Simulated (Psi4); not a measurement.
# ClCs (CsCl) at PBE0/def2-TZVPP (core potential)

Aim: the vertical ionisation energy of ClCs (CsCl) at PBE0/def2-TZVPP (core potential), from 2 runs. 

Program for the calculation: Psi4 1.11.

**Experimental background.**

The equilibrium Cs–Cl distance is 2.9063 Å by microwave spectroscopy, a compiled value [2]; another compilation gives 2.91 Å [1], which is the same length to fewer decimals. Two compiled bond energies refer to the diatomic molecule: 435 kJ/mol [4], an older figure that later values slightly exceed, and 105 kcal/mol [5], which is about 4 kJ/mol higher. Separation into the ions Cs⁺ and Cl⁻ takes 4.870 eV, a compiled experimental De [3]. This is a different quantity from the energy needed to form neutral atoms, and it is larger by about 0.3 eV, because ionizing caesium costs more than chlorine returns on taking up the electron. The equilibrium distance and De both refer to the potential minimum and can be set directly beside a static calculation, whereas a dissociation energy counted from the vibrational ground state is smaller by the zero-point energy, roughly 0.01 eV.

The compiled electric dipole moments are 10.36 D [1], 10.42 D [7] and 10.5 D [6]. The last is an old value, slightly above the modern one of about 10.4 D. For the quadrupole coupling of the ³⁵Cl nucleus, a magnitude of 3 MHz is compiled [8]; this is a rough, old figure, and later measurements give a smaller coupling, so it indicates only that the coupling is weak and is no test of a calculated field gradient.

Sources

[1] a printed reference work, on dipole moments and bond data of small molecules
[2] a printed reference work, on bond lengths and angles of gas-phase inorganic molecules
[3] a printed reference work, on ionic bond model for alkali halide molecules
[4] a printed reference work, on melting points, boiling points and bond dissociation energies
[5] a printed reference work, on polar covalence and bond energies of gaseous halides
[6] a printed reference work, on ionic character and dipole moments of diatomics
[7] a printed reference work, on bond lengths and dipole moments of small molecules
[8] a printed reference work, on nuclear quadrupole coupling in diatomic halides

The runs below aren't set against these values.

## Step 1: Starting point

ClCs: 2 atoms, total charge 0, spin state singlet. As SMILES, `[Cl][Cs]`. Geometry: the measured bond length.

Bond lengths: Cl1–Cs2 2.906 Å.

## Step 2: Energy and gradient at PBE0/def2-TZVPP (core potential)

Contents of clcs.inp:

```
memory 1600 MB

molecule {
  Cl     0.000000     0.000000     0.000000
  Cs     0.000000     0.000000     2.906272
  symmetry c1
  no_reorient
  no_com
}

set globals {
  basis                def2-TZVPP
  reference            rks
  puream               true
  e_convergence        1e-09
  d_convergence        1e-08
  scf_type             pk
  dft_radial_points    99
  dft_spherical_points 590
}

E, wfn = gradient("pbe0", return_wfn=True)
print_variables()
```

On the command line:

```
$ psi4 clcs.inp clcs.out -n 1
```

clcs.out:

```text
Psi4 1.11 release

gradient() will perform analytic gradient computation.

   => Loading Basis Set <=

    Name: DEF2-TZVPP
    Role: ORBITAL
    Keyword: BASIS

    !!!  WARNING: ECP capability is in beta. Please check occupations closely.  !!!

         ---------------------------------------------------------
                                   SCF
                              RKS Reference
                        1 Threads,   1525 MiB Core
         ---------------------------------------------------------

  ==> Geometry <==

    Molecular point group: c1
    Full point group: C_inf_v

    Geometry (in Angstrom), charge = 0, multiplicity = 1:

[... 140 lines left out ...]
                        Total Energy        Delta E     RMS |[F,P]|
[... 4 lines left out ...]
   @RKS iter   3:  -480.29640820172074   -1.72728e-01   6.46835e-04 ADIIS/DIIS
[... 3 lines left out ...]
   @RKS iter   7:  -480.29844261643956   -1.81968e-07   2.22466e-06 DIIS
[... 3 lines left out ...]
  Energy and wave function converged.
[... 36 lines left out ...]
    One-Electron Energy =                -726.8369427665944613
[... 3 lines left out ...]
    VV10 Nonlocal Energy =                  0.0000000000000000
[... 17 lines left out ...]
 Dipole Z            :        -45.4380249           49.4285231            3.9904983
[... 125 lines left out ...]
  "SCF TOTAL ENERGY"            =>    -480.298442638042
[... 5 lines left out ...]
  Array Variable Map:
  ----------------------------------------------------------------------------
  "CURRENT DIPOLE"              =>      -0.000000028955 ... 3.990498275857 1 by 3
  "CURRENT GRADIENT"            =>       0.000000000250 ... -0.000367395304 2 by 3
  "DFT TOTAL GRADIENT"          =>       0.000000000250 ... -0.000367395304 2 by 3
  "SCF DIPOLE"                  =>      -0.000000028955 ... 3.990498275857 1 by 3
  "SCF TOTAL ENERGIES"          =>    -479.674414548715 ... -480.298442638042 1 by 11
  "SCF TOTAL GRADIENT"          =>       0.000000000250 ... -0.000367395304 2 by 3

    Psi4 run time: 0:00:05.98
```

Run time: 7.2 s. Hardware: 1 thread of Intel Xeon 6975P-C (Granite Rapids), shared host; peak memory 0.49 GiB.

## Step 3: The doublet cation at the same level

Contents of clcs.py:

```python
import psi4

psi4.set_memory(1600000000)
psi4.set_num_threads(1)
psi4.core.set_output_file('output.dat', False)

mol = psi4.geometry("""
1 2
Cl
Cs 1 2.906272
symmetry c1
no_reorient
no_com
""")

options = {'basis': 'def2-TZVPP', 'reference': 'uks', 'puream': True, 'e_convergence': 1e-09, 'd_convergence': 1e-08, 'scf_type': 'pk', 'dft_radial_points': 99, 'dft_spherical_points': 590, 'maxiter': 200}
psi4.set_options(options)

e_tot = psi4.gradient('pbe0', molecule=mol)
print('gradient / Eh bohr^-1')
print(e_tot.np.round(6))
```

On the command line:

```
$ python clcs.py
```

output.dat:

```text
gradient() will perform analytic gradient computation.

   => Loading Basis Set <=

    Name: DEF2-TZVPP
    Role: ORBITAL
    Keyword: BASIS

    !!!  WARNING: ECP capability is in beta. Please check occupations closely.  !!!

         ---------------------------------------------------------
                                   SCF
                              UKS Reference
                        1 Threads,   1525 MiB Core
         ---------------------------------------------------------

  ==> Geometry <==

    Molecular point group: c1
    Full point group: C_inf_v

    Geometry (in Angstrom), charge = 1, multiplicity = 2:

[... 142 lines left out ...]
   @UKS iter SAD:  -479.67444782511780   -4.79674e+02   0.00000e+00
[... 3 lines left out ...]
   @UKS iter   4:  -479.98360276277674   -1.31664e-04   6.13921e-05 DIIS
[... 3 lines left out ...]
   @UKS iter   8:  -479.98361545913241   -2.89219e-10   1.12495e-07 DIIS
[... 11 lines left out ...]
   @Spin Contamination Metric:   4.109173936E-03
[... 3 lines left out ...]
   @S   Observed:                5.000000000E-01
[... 47 lines left out ...]
    One-Electron Energy =                -719.0611672693786431
[... 3 lines left out ...]
    VV10 Nonlocal Energy =                  0.0000000000000000
[... 26 lines left out ...]
 Dipole Z            :         64.2526364          -63.6205596            0.6320768
[... 66 lines left out ...]
   => Exchange Functionals <=

    0.7500   Perdew, Burke & Ernzerhof

   => Exact (HF) Exchange <=

    0.2500               HF

   => Correlation Functionals <=

    1.0000   Perdew, Burke & Ernzerhof

   => LibXC Density Thresholds  <==

    XC_HYB_GGA_XC_PBEH:  1.00E-15

   => Molecular Quadrature <=

    Radial Scheme          =       TREUTLER
    Pruning Scheme         =           NONE
    Nuclear Scheme         =       TREUTLER

    Blocking Scheme        =         OCTREE
    BS radius alpha        =              1
    Pruning alpha          =              1
    Radial Points          =             99
    Spherical Points       =            590
    Total Points           =         111386
    Total Blocks           =           1037
    Max Points             =            256
    Max Functions          =             78
    Weights Tolerance      =       1.00E-15

  -Total Gradient:
     Atom            X                  Y                   Z
    ------   -----------------  -----------------  -----------------
       1        0.000000008343    -0.000000008015     0.033480324027
       2       -0.000000008300     0.000000007968    -0.033481882271

	total time  =          1 seconds =       0.02 minutes
```

On the terminal:

```text
gradient / Eh bohr^-1
[[ 0.       -0.        0.03348 ]
 [-0.        0.       -0.033482]]
```

Wall time 7.2 s (1 thread of Intel Xeon 6975P-C (Granite Rapids), shared host); peak memory 0.49 GiB.

## Step 4: Results

At PBE0/def2-TZVPP (core potential):

| quantity | value |
| --- | --- |
| singlet ClCs: total energy | -480.29844 Eh |
| singlet ClCs: dipole moment | 10.14 D |
| singlet ClCs: HOMO energy | -6.01 eV |
| singlet ClCs: LUMO energy | -1.11 eV |
| singlet ClCs: HOMO–LUMO gap | 4.90 eV |
| singlet ClCs: largest force on an atom | 0.019 eV/Å |
| doublet cation: total energy | -479.98362 Eh |
| doublet cation: HOMO energy (highest over α and β) | -14.39 eV |
| doublet cation: LUMO energy (lowest over α and β) | -11.17 eV |
| doublet cation: ⟨S²⟩ | 0.754 |
| doublet cation: largest force on an atom | 1.722 eV/Å |
| vertical ionisation energy (to the doublet cation) | 8.567 eV |

**Reading.** The vertical ionisation energy comes to 8.57 eV (827 kJ/mol). −ε(HOMO) before ionisation, 6.01 eV, is 2.56 eV below this ionisation energy.
